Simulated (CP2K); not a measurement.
# CAM-B3LYP-D3(BJ)/TZVP-MOLOPT-SCAN-GTH (core potential, admm exchange DEFAULT, admm type ADMM2, electric field (0, 0.005, 0) a.u., ngrids 5) run of CH6Si (methylsilane)

Aim: the energy difference between two shapes of CH6Si (methylsilane) at CAM-B3LYP-D3(BJ)/TZVP-MOLOPT-SCAN-GTH (core potential, admm exchange DEFAULT, admm type ADMM2, electric field (0, 0.005, 0) a.u., ngrids 5), from 2 runs. 

The calculation is run with CP2K 2026.2.

1 further run of the same task is left out (set aside as unsound or not needed). Runs told in other sessions of the task aren't counted.

**What is known from experiment.**

Methylsilane is a symmetric rotor whose threefold axis runs along the C–Si bond. A compilation of rotational spectroscopy gives the rotational constant B, perpendicular to that axis, as 10968.96 MHz [5]. The compiled C–Si bond length is 1.867 Å [4], and the compiled electric dipole moment of the gas-phase molecule is 0.735 D [1].

The gas-phase heat of formation from the elements is listed as −8.0 kcal/mol, a compiled experimental value [3]. For breaking one Si–H bond to give CH₃SiH₂ and H, a reference work lists an enthalpy of 374.9 kJ/mol at 298 K [6]; this is an older value, and later work puts it higher. Zero-point energy, only partly offset by thermal terms, places this enthalpy roughly 20 kJ/mol below the static bond energy.

Fragmentation on ionization was studied in the gas phase by electron impact with the retarding potential difference method. The compiled appearance energies are 11.45 ± 0.05 eV for CH₄Si⁺, formed with loss of H₂, 11.80 ± 0.05 eV for CH₅Si⁺, formed with loss of H, and 14.05 ± 0.05 eV for CH₃Si⁺, formed with loss of H₂ and H [2]. Among these three channels, loss of H₂ thus opens first, 0.35 eV below loss of a hydrogen atom. These energies are onsets of ion formation, not adiabatic reaction energies.

Sources

[1] a printed reference work, on gas-phase electric dipole moments of small molecules
[2] a printed reference work, on ionization and appearance potentials of silicon compounds
[3] a printed reference work, on calculated and experimental heats of formation of molecules
[4] a printed reference work, on pi bonding and geometry of small molecules
[5] a printed reference work, on rotational energy levels of symmetric rotor molecules
[6] a printed reference work, on bond dissociation energies of polyatomic molecules

The runs below aren't set against these values.

## (1) The molecule

CH6Si: 8 atoms, total charge 0, spin state singlet. SMILES: `C[SiH3]`. The coordinates come from a PBE0-D4/def2-TZVP relaxation.

Bond lengths: C1–Si2 1.871 Å, C1–H3 1.092 Å, C1–H4 1.092 Å, C1–H5 1.092 Å, Si2–H6 1.488 Å, Si2–H7 1.488 Å, Si2–H8 1.488 Å. Some angles: C1–Si2–H6 110.7°, C1–Si2–H7 110.7°, C1–Si2–H8 110.7°, Si2–C1–H3 110.8°, Si2–C1–H4 110.8°, Si2–C1–H5 110.8°, H6–Si2–H7 108.2°, H6–Si2–H8 108.2°, H7–Si2–H8 108.2°, H3–C1–H4 108.1°.

## (2) Energy and forces at CAM-B3LYP-D3(BJ)/TZVP-MOLOPT-SCAN-GTH (core potential, admm exchange DEFAULT, admm type ADMM2, electric field (0, 0.005, 0) a.u., ngrids 5)

The input, molecule.xyz:

```xyz
8

C     -0.181500     0.239740    -0.940300
Si     0.162420    -0.214550     0.841500
H     -1.240470     0.112510    -1.175580
H      0.395470    -0.391420    -1.619800
H      0.086600     1.280720    -1.133860
H     -0.624960     0.646220     1.765390
H      1.605560    -0.040010     1.159870
H     -0.203110    -1.633210     1.102780
```

The input, mol.inp:

```
&GLOBAL
  PROJECT_NAME mol
  RUN_TYPE ENERGY_FORCE
  PRINT_LEVEL MEDIUM
&END GLOBAL

&FORCE_EVAL
  METHOD Quickstep
  &DFT
    BASIS_SET_FILE_NAME BASIS_MOLOPT_UZH
    BASIS_SET_FILE_NAME BASIS_ADMM_UZH
    POTENTIAL_FILE_NAME POTENTIAL_UZH
    &QS
      METHOD GPW
      EPS_DEFAULT 1.0E-10
    &END QS
    &MGRID
      CUTOFF 350
      REL_CUTOFF 60
      NGRIDS 5
    &END MGRID
    &POISSON
      PERIODIC NONE
      POISSON_SOLVER MULTIPOLE
    &END POISSON
    &SCF
      SCF_GUESS ATOMIC
      EPS_SCF 1.0E-06
      MAX_SCF 100
      ADDED_MOS 3
      &DIAGONALIZATION
        ALGORITHM STANDARD
      &END DIAGONALIZATION
      &MIXING
        METHOD DIRECT_P_MIXING
        ALPHA 0.4
      &END MIXING
    &END SCF
    &XC
      &XC_FUNCTIONAL
        &HYB_GGA_XC_CAM_B3LYP
        &END HYB_GGA_XC_CAM_B3LYP
      &END XC_FUNCTIONAL
      &HF
        FRACTION 1.0
        &SCREENING
          EPS_SCHWARZ 1.0E-09
        &END SCREENING
        &INTERACTION_POTENTIAL
          POTENTIAL_TYPE MIX_CL
          SCALE_COULOMB 0.19
          SCALE_LONGRANGE 0.46
          OMEGA 0.33
        &END INTERACTION_POTENTIAL
        &MEMORY
          MAX_MEMORY 1050
        &END MEMORY
      &END HF
      &VDW_POTENTIAL
        POTENTIAL_TYPE PAIR_POTENTIAL
        &PAIR_POTENTIAL
          TYPE DFTD3(BJ)
          PARAMETER_FILE_NAME dftd3.dat
          REFERENCE_FUNCTIONAL CAMB3LYP
          R_CUTOFF 15
          CALCULATE_C9_TERM T
        &END PAIR_POTENTIAL
      &END VDW_POTENTIAL
    &END XC
    &AUXILIARY_DENSITY_MATRIX_METHOD
      ADMM_TYPE ADMM2
      EXCH_CORRECTION_FUNC DEFAULT
    &END AUXILIARY_DENSITY_MATRIX_METHOD
    &EXTERNAL_POTENTIAL
      FUNCTION A*(Y-B)
      PARAMETERS A B
      VALUES -0.005 4.95
      UNITS hartree*bohr^-1 angstrom
    &END EXTERNAL_POTENTIAL
    &PRINT
      &MOMENTS
        PERIODIC F
        REFERENCE COM
        MAX_MOMENT 1
      &END MOMENTS
      &MO ON
        ENERGIES T
        OCCUPATION_NUMBERS T
        NDIGITS 6
        &EACH
          QS_SCF 0
        &END EACH
        ADD_LAST NUMERIC
      &END MO
      &HIRSHFELD OFF
      &END HIRSHFELD
    &END PRINT
  &END DFT
  &SUBSYS
    &CELL
      ABC 9.8 9.9 10.4
      PERIODIC NONE
    &END CELL
    &TOPOLOGY
      COORD_FILE_NAME molecule.xyz
      COORD_FILE_FORMAT XYZ
      &CENTER_COORDINATES
      &END CENTER_COORDINATES
    &END TOPOLOGY
    &KIND C
      BASIS_SET ORB TZVP-MOLOPT-SCAN-GTH-q4
      BASIS_SET AUX_FIT admm-dzp-q4
      POTENTIAL GTH-PBE0-q4
    &END KIND
    &KIND Si
      BASIS_SET ORB TZVP-MOLOPT-SCAN-GTH-q4
      BASIS_SET AUX_FIT admm-dzp-q4
      POTENTIAL GTH-PBE0-q4
    &END KIND
    &KIND H
      BASIS_SET ORB TZVP-MOLOPT-SCAN-GTH-q1
      BASIS_SET AUX_FIT admm-dzp-q1
      POTENTIAL GTH-PBE0-q1
    &END KIND
  &END SUBSYS
  &PRINT
    &FORCES ON
    &END FORCES
  &END PRINT
&END FORCE_EVAL
```

Command:

```
$ OMP_NUM_THREADS=1 cp2k.psmp -i mol.inp -o mol.out
```

Output:

```text
CP2K| version string:                                       CP2K version 2026.2
[...]
 GLOBAL| Method name                                                        CP2K
[...]
 GLOBAL| Run type                                                   ENERGY_FORCE
[...]
 DFT| Spin restricted Kohn-Sham (RKS) calculation                            RKS
 DFT| Multiplicity                                                             1
[...]
 DFT| Charge                                                                   0
[...]
 FUNCTIONAL| HYB_GGA_XC_CAM_B3LYP:
[...]
 QS| Method:                                                                 GPW
[...]
 QS| Density cutoff [a.u.]:                                                175.0
[...]
 QS| Relative density cutoff [a.u.]:                                        30.0
[...]
                             - Atoms:                                          8
[...]
                             - Spherical basis functions:                     70
[...]
 Number of electrons:                                                         14
[...]
     1 P_Mix/Diag. 0.40E+00    7.2     1.94269600       -12.3342754578 -1.23E+01
[...]
    14 DIIS/Diag.  0.15E-06    6.5     0.00000018       -13.1500104044 -8.37E-12
  *** SCF run converged in    14 steps ***
[...]
  Overlap energy of the core charge distribution:               0.00000103849146
  Self energy of the core charge distribution:                -31.83118609816811
  Core Hamiltonian energy:                                      9.28619006758640
  Hartree energy:                                              14.44576487674797
  Exchange-correlation energy:                                 -3.18030008755236
  Hartree-Fock Exchange energy:                                -1.86614132997998
  Dispersion energy:                                           -0.00314502864934
  Total energy:                                               -13.15001040436228
[...]
 ENERGY| Total FORCE_EVAL ( QS ) energy [hartree]            -13.150010404360298
 FORCES| Atomic forces [hartree/bohr]
 FORCES|   Atom     x               y               z               |f|
 FORCES|      1  4.20212224E-04 -1.96356727E-03  2.77594126E-03   3.42608007E-03
 FORCES|      2  1.13784085E-03  3.48505105E-03  5.49417566E-03   6.60501543E-03
 FORCES|      3 -2.70147116E-03  2.25712720E-04 -1.02382794E-03   2.89777782E-03
 FORCES|      4  1.51031355E-03 -1.21019141E-03 -2.42263293E-03   3.10076774E-03
 FORCES|      5  4.21592158E-04  2.34218564E-03 -5.76790886E-04   2.44872645E-03
 FORCES|      6  2.10759537E-03 -3.37476281E-03 -2.51592797E-03   4.70753394E-03
 FORCES|      7 -3.73092342E-03 -1.51616848E-03 -8.70617375E-04   4.12025861E-03
 FORCES|      8  7.69749697E-04  2.05754828E-03 -7.13380058E-04   2.30974687E-03
 FORCES| Sum    -6.50907239E-05  4.58077181E-05  1.46939778E-04
 FORCES| Total atomic force                                       1.67112082E-04
[...]
```

Run time: 1.7 min. Hardware: 1 thread of Arm Neoverse V1, shared host; peak memory 0.88 GiB.

## (3) The distorted shape at the same level

The input, molecule.xyz:

```xyz
8

C     -0.127018     0.222860    -0.895511
Si     0.201557    -0.219452     0.815753
H     -1.253964     0.081254    -1.191099
H      0.361690    -0.423015    -1.636865
H      0.096360     1.336867    -1.057678
H     -0.664529     0.637524     1.819431
H      1.615638    -0.117163     1.148329
H     -0.221524    -1.654663     1.168760
```

The input, calc.inp:

```
&GLOBAL
   PROJECT_NAME calc
   RUN_TYPE ENERGY_FORCE
   PRINT_LEVEL MEDIUM
&END

&FORCE_EVAL
   METHOD QUICKSTEP
   &DFT
      BASIS_SET_FILE_NAME BASIS_MOLOPT_UZH
      BASIS_SET_FILE_NAME BASIS_ADMM_UZH
      POTENTIAL_FILE_NAME POTENTIAL_UZH
      CHARGE 0
      MULTIPLICITY 1
      &QS
         METHOD GPW
         EPS_DEFAULT 1.0E-10
      &END
      &MGRID
         CUTOFF 350
         REL_CUTOFF 60
         NGRIDS 5
      &END
      &POISSON
         PERIODIC NONE
         POISSON_SOLVER MULTIPOLE
      &END
      &SCF
         SCF_GUESS ATOMIC
         EPS_SCF 1.0E-06
         MAX_SCF 100
         ADDED_MOS 3
         &DIAGONALIZATION
            ALGORITHM STANDARD
         &END
         &MIXING
            METHOD DIRECT_P_MIXING
            ALPHA 0.4
         &END
      &END
      &XC
         &XC_FUNCTIONAL
            &HYB_GGA_XC_CAM_B3LYP
            &END
         &END
         &HF
            FRACTION 1.0
            &SCREENING
               EPS_SCHWARZ 1.0E-09
               SCREEN_ON_INITIAL_P F
            &END
            &INTERACTION_POTENTIAL
               POTENTIAL_TYPE MIX_CL
               SCALE_COULOMB 0.19
               SCALE_LONGRANGE 0.46
               OMEGA 0.33
            &END
            &MEMORY
               MAX_MEMORY 1050
            &END
         &END
         &VDW_POTENTIAL
            POTENTIAL_TYPE PAIR_POTENTIAL
            &PAIR_POTENTIAL
               TYPE DFTD3(BJ)
               PARAMETER_FILE_NAME dftd3.dat
               REFERENCE_FUNCTIONAL CAMB3LYP
               R_CUTOFF 15
               CALCULATE_C9_TERM T
            &END
         &END
      &END
      &AUXILIARY_DENSITY_MATRIX_METHOD
         ADMM_TYPE ADMM2
         EXCH_CORRECTION_FUNC DEFAULT
      &END
      &EXTERNAL_POTENTIAL
         FUNCTION A*(Y-B)
         PARAMETERS A B
         VALUES -0.005 5
         UNITS hartree*bohr^-1 angstrom
      &END
      &PRINT
         &MOMENTS
            PERIODIC F
            REFERENCE COM
            MAX_MOMENT 1
         &END
         &MO ON
            ENERGIES T
            OCCUPATION_NUMBERS T
            NDIGITS 6
            &EACH
               QS_SCF 0
            &END
            ADD_LAST NUMERIC
         &END
         &HIRSHFELD OFF
         &END
      &END
   &END
   &SUBSYS
      &CELL
         ABC [angstrom] 9.9 10 10.5
         PERIODIC NONE
      &END
      &TOPOLOGY
         COORD_FILE_NAME molecule.xyz
         COORD_FILE_FORMAT XYZ
         &CENTER_COORDINATES
         &END
      &END
      &KIND C
         BASIS_SET ORB TZVP-MOLOPT-SCAN-GTH-q4
         BASIS_SET AUX_FIT admm-dzp-q4
         POTENTIAL GTH-PBE0-q4
      &END
      &KIND Si
         BASIS_SET ORB TZVP-MOLOPT-SCAN-GTH-q4
         BASIS_SET AUX_FIT admm-dzp-q4
         POTENTIAL GTH-PBE0-q4
      &END
      &KIND H
         BASIS_SET ORB TZVP-MOLOPT-SCAN-GTH-q1
         BASIS_SET AUX_FIT admm-dzp-q1
         POTENTIAL GTH-PBE0-q1
      &END
   &END
   &PRINT
      &FORCES ON
      &END
   &END
&END
```

Command:

```
$ OMP_NUM_THREADS=1 cp2k.psmp calc.inp > calc.out
```

Output, shortened:

```text
CP2K| version string:                                       CP2K version 2026.2
[...]
 GLOBAL| Method name                                                        CP2K
[...]
 GLOBAL| Run type                                                   ENERGY_FORCE
[...]
 DFT| Spin restricted Kohn-Sham (RKS) calculation                            RKS
 DFT| Multiplicity                                                             1
[...]
 DFT| Charge                                                                   0
[...]
 FUNCTIONAL| HYB_GGA_XC_CAM_B3LYP:
[...]
 QS| Method:                                                                 GPW
[...]
 QS| Density cutoff [a.u.]:                                                175.0
[...]
 QS| Relative density cutoff [a.u.]:                                        30.0
[...]
                             - Atoms:                                          8
[...]
                             - Spherical basis functions:                     70
[...]
 Number of electrons:                                                         14
[...]
     1 P_Mix/Diag. 0.40E+00    7.1     2.00078418       -12.2748354210 -1.23E+01
[...]
    13 DIIS/Diag.  0.10E-05    6.4     0.00000091       -13.1373443541 -3.40E-11
  *** SCF run converged in    13 steps ***
[...]
  Overlap energy of the core charge distribution:               0.00000043167855
  Self energy of the core charge distribution:                -31.83118609816811
  Core Hamiltonian energy:                                      9.16084110954881
  Hartree energy:                                              14.53478765482339
  Exchange-correlation energy:                                 -3.14326722283370
  Hartree-Fock Exchange energy:                                -1.85388561917251
  Dispersion energy:                                           -0.00314814396403
  Total energy:                                               -13.13734435412736
[...]
 ENERGY| Total FORCE_EVAL ( QS ) energy [hartree]            -13.137344354109530
 FORCES| Atomic forces [hartree/bohr]
 FORCES|   Atom     x               y               z               |f|
 FORCES|      1 -4.45746086E-02  2.27258443E-02 -4.30624316E-02   6.60131256E-02
[...]
```

Run time: 93 s. Hardware: 1 thread of Arm Neoverse V1, shared host; peak memory 0.89 GiB.

## (4) Results

At CAM-B3LYP-D3(BJ)/TZVP-MOLOPT-SCAN-GTH (core potential, admm exchange DEFAULT, admm type ADMM2, electric field (0, 0.005, 0) a.u., ngrids 5):

| quantity | value |
| --- | --- |
| first shape: total energy | -13.15001 Eh |
| first shape: dipole moment | 0.92 D |
| first shape: HOMO–LUMO gap | 12.48 eV |
| first shape: dispersion energy | -8.26 kJ/mol |
| first shape: largest force on an atom | 0.340 eV/Å |
| distorted shape: total energy | -13.13734 Eh |
| distorted shape: dipole moment | 1.31 D |
| distorted shape: HOMO–LUMO gap | 12.23 eV |
| distorted shape: dispersion energy | -8.27 kJ/mol |
| distorted shape: largest force on an atom | 3.395 eV/Å |
| energy change with the atoms displaced | 0.345 eV |

With the atoms displaced the energy rises by 0.34 eV (7.9 kcal/mol). The first shape isn't relaxed at this level, so the change isn't measured from a minimum. The largest force (first shape) is 0.34 eV/Å: the shape isn't a stationary point for this species at this level.
